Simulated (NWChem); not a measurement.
**InCl (SMILES [Cl][In]): MPW1B95/6-31G(d,p)/LANL2DZ (core potential, spherical functions)**

Aim: the energy change on altering one bond length of InCl at MPW1B95/6-31G**/LANL2DZ (core potential, spherical functions), from 2 runs. 

The calculation is run with NWChem 7.3.0.

3 further runs of the same task are left out: 1 that didn't finish, 2 set aside as unsound or not needed.

**Experimental background.**

These values, all taken from reference works, describe free InCl in the gas phase, not solid indium(I) chloride. In the ¹Σ ground state the bond length is 2.4012 Å [4]. Microwave spectroscopy gives Bₑ = 0.1090580 cm⁻¹ for ¹¹⁵In³⁵Cl in the X ¹Σ⁺ state [3], which corresponds to the same bond length. The harmonic wavenumber ωₑ of that state, from electronic band spectra, is 317.4 cm⁻¹ [3], to be compared with a computed harmonic value. In the excited A ³Π₀⁺ state the bond is shorter and stiffer: band spectra give rₑ = 2.333 Å, Bₑ = 0.1155 cm⁻¹ and ωₑ = 340.3 cm⁻¹ [3].

The dissociation energy D₀ of ¹¹⁵In³⁵Cl is given as 428 kJ/mol [1] and, from thermochemical data with spectroscopic evidence, as 4.44 eV [3], which is the same energy in other units. Another compilation gives 435 kJ/mol for the bond strength [2]. The difference of 7 kJ/mol is smaller than the effect of spin-orbit coupling, which lowers the separated atoms, chiefly indium, more than the molecule. A calculation that omits it overestimates the dissociation energy by roughly 20 kJ/mol (0.2 eV), before any other error.

The first ionisation energy is listed as 9.51 eV, a value that its source marks as less certain [6], while photoelectron spectroscopy gives a vertical value of 9.75 eV [3]. The latter is the one to set beside an energy difference computed at the geometry of the neutral molecule. In the ultraviolet, molecular absorption spectrometry uses a wavelength of 267.2 nm [5].

Microwave spectroscopy gives nuclear quadrupole coupling constants e²Qq of −657 MHz at indium and −13.7 MHz at chlorine [7]. A second compilation lists 657.48 MHz for ¹¹⁵In [8], which matches the microwave result in magnitude but not in sign, and is best read as a magnitude. The chlorine coupling is far weaker than in a free chlorine atom, as expected for a strongly ionic bond.

Sources

[1] a printed reference work, on Group 13 diatomic hydrides and halides
[2] a printed reference work, on melting points, boiling points and bond dissociation energies
[3] a printed reference work, on spectroscopic constants of diatomic indium halides
[4] a printed reference work, on bond properties of heteronuclear diatomic molecules
[5] a printed reference work, on molecular absorption spectrometry of diatomic metal halides
[6] a printed reference work, on gas-phase ionization energies and ion thermochemistry of chlorine compounds
[7] a printed reference work, on nuclear quadrupole coupling in group III compounds
[8] a printed reference work, on nuclear quadrupole resonance data for metal compounds

This is context; the session makes no direct comparison.

### Step 1. The molecule

InCl: 2 atoms, total charge 0, spin state singlet. SMILES: `[Cl][In]`. The shape comes from GFN2-xTB, which is rough for such elements, and wasn't checked as a minimum.

Bond lengths: Cl1–In2 2.386 Å.

### Step 2. A single-point energy at MPW1B95/6-31G(d,p)/LANL2DZ (core potential, spherical functions)

Input file clin.nw:

```
start clin
memory total 2200 mb
charge 0

geometry noautoz
Cl       0.000000       0.000000       0.000000
In       0.000000       0.000000       2.385660
end

basis spherical bse
* library 6-31G** except In
In library LANL2DZ
end

ecp bse
In library LANL2DZ
end

dft
xc mpw1b95
grid medium
iterations 200
print low
end

task dft energy
```

Launch:

```console
nwchem clin.nw > clin.out
```

The program printed:

```text
[...]
 Group name             C4v
[...]
 d= 0,ls=0.0,diis     1   -462.1439356872 -4.73D+02  3.48D-02  1.36D-01     0.2
[...]
 d= 0,ls=0.0,diis     6   -462.1731811772 -9.64D-08  8.13D-06  1.15D-08     0.4
         Total DFT energy =     -462.173181177191
      One electron energy =     -661.753390800526
           Coulomb energy =      217.236997763924
    Exchange-Corr. energy =      -28.969397522892
 Nuclear repulsion energy =       11.312609382303
[...]
```

Run time: 0.94 s. Hardware: 1 thread of AMD EPYC 9R45 (Zen 5), shared host; peak memory 0.11 GiB.

### Step 3. The distorted shape at the same level

Input file job.nw:

```
start job
title "ClIn"
memory stack 880 mb heap 220 mb global 1100 mb

geometry noautoz
   Cl     0.000000     0.000000     0.238566
   In     0.000000     0.000000     2.385660
end

basis spherical bse
   * library 6-31G** except In
   In library LANL2DZ
end

ecp bse
   In library LANL2DZ
end

dft
   xc mpw1b95
   grid medium
   maxiter 200
   print medium
end

task dft energy
```

Launch:

```console
nwchem job.nw > job.out
```

The program printed:

```text
[...]
 Group name             C4v
[...]
          Wavefunction type:  closed shell.
          No. of atoms     :     2
          No. of electrons :    20
[...]
          Charge           :     0
          Spin multiplicity:     1
[...]
          AO basis - number of functions:    26
[...]
              XC Information
              --------------
                      MPW1B95 Method XC Functional
                     Hartree-Fock (Exact) Exchange  0.310
                        mPW91  Exchange Functional  0.690
                         B95 Correlation Potential  1.000
[...]
 d= 0,ls=0.0,diis     1   -462.1384530768 -4.75D+02  2.71D-02  1.08D-01     0.2
[...]
 d= 0,ls=0.0,diis     6   -462.1576721268 -3.81D-08  5.43D-06  5.17D-09     0.4
         Total DFT energy =     -462.157672126768
      One electron energy =     -663.846807474528
           Coulomb energy =      218.132181943322
    Exchange-Corr. energy =      -29.012612575899
 Nuclear repulsion energy =       12.569565980336
[...]
```

Run time: 0.94 s. Hardware: 1 thread of AMD EPYC 9R45 (Zen 5), shared host; peak memory 0.11 GiB.

### Step 4. Results

Level: MPW1B95/6-31G**/LANL2DZ (core potential, spherical functions).

```
                                                           quantity          value
                                          first shape: total energy  -462.17318 Eh
                                      distorted shape: total energy  -462.15767 Eh
                                     distorted shape: dipole moment         2.03 D
                                       distorted shape: HOMO energy       -6.79 eV
                                       distorted shape: LUMO energy       -1.33 eV
                                     distorted shape: HOMO–LUMO gap        5.46 eV
energy change with the Cl1–In2 bond shortened from 2.386 to 2.147 Å       0.422 eV
```

With the Cl1–In2 bond shortened from 2.386 to 2.147 Å the energy rises by 0.42 eV (9.7 kcal/mol). The first shape isn't relaxed at this level, so the change isn't measured from a minimum.
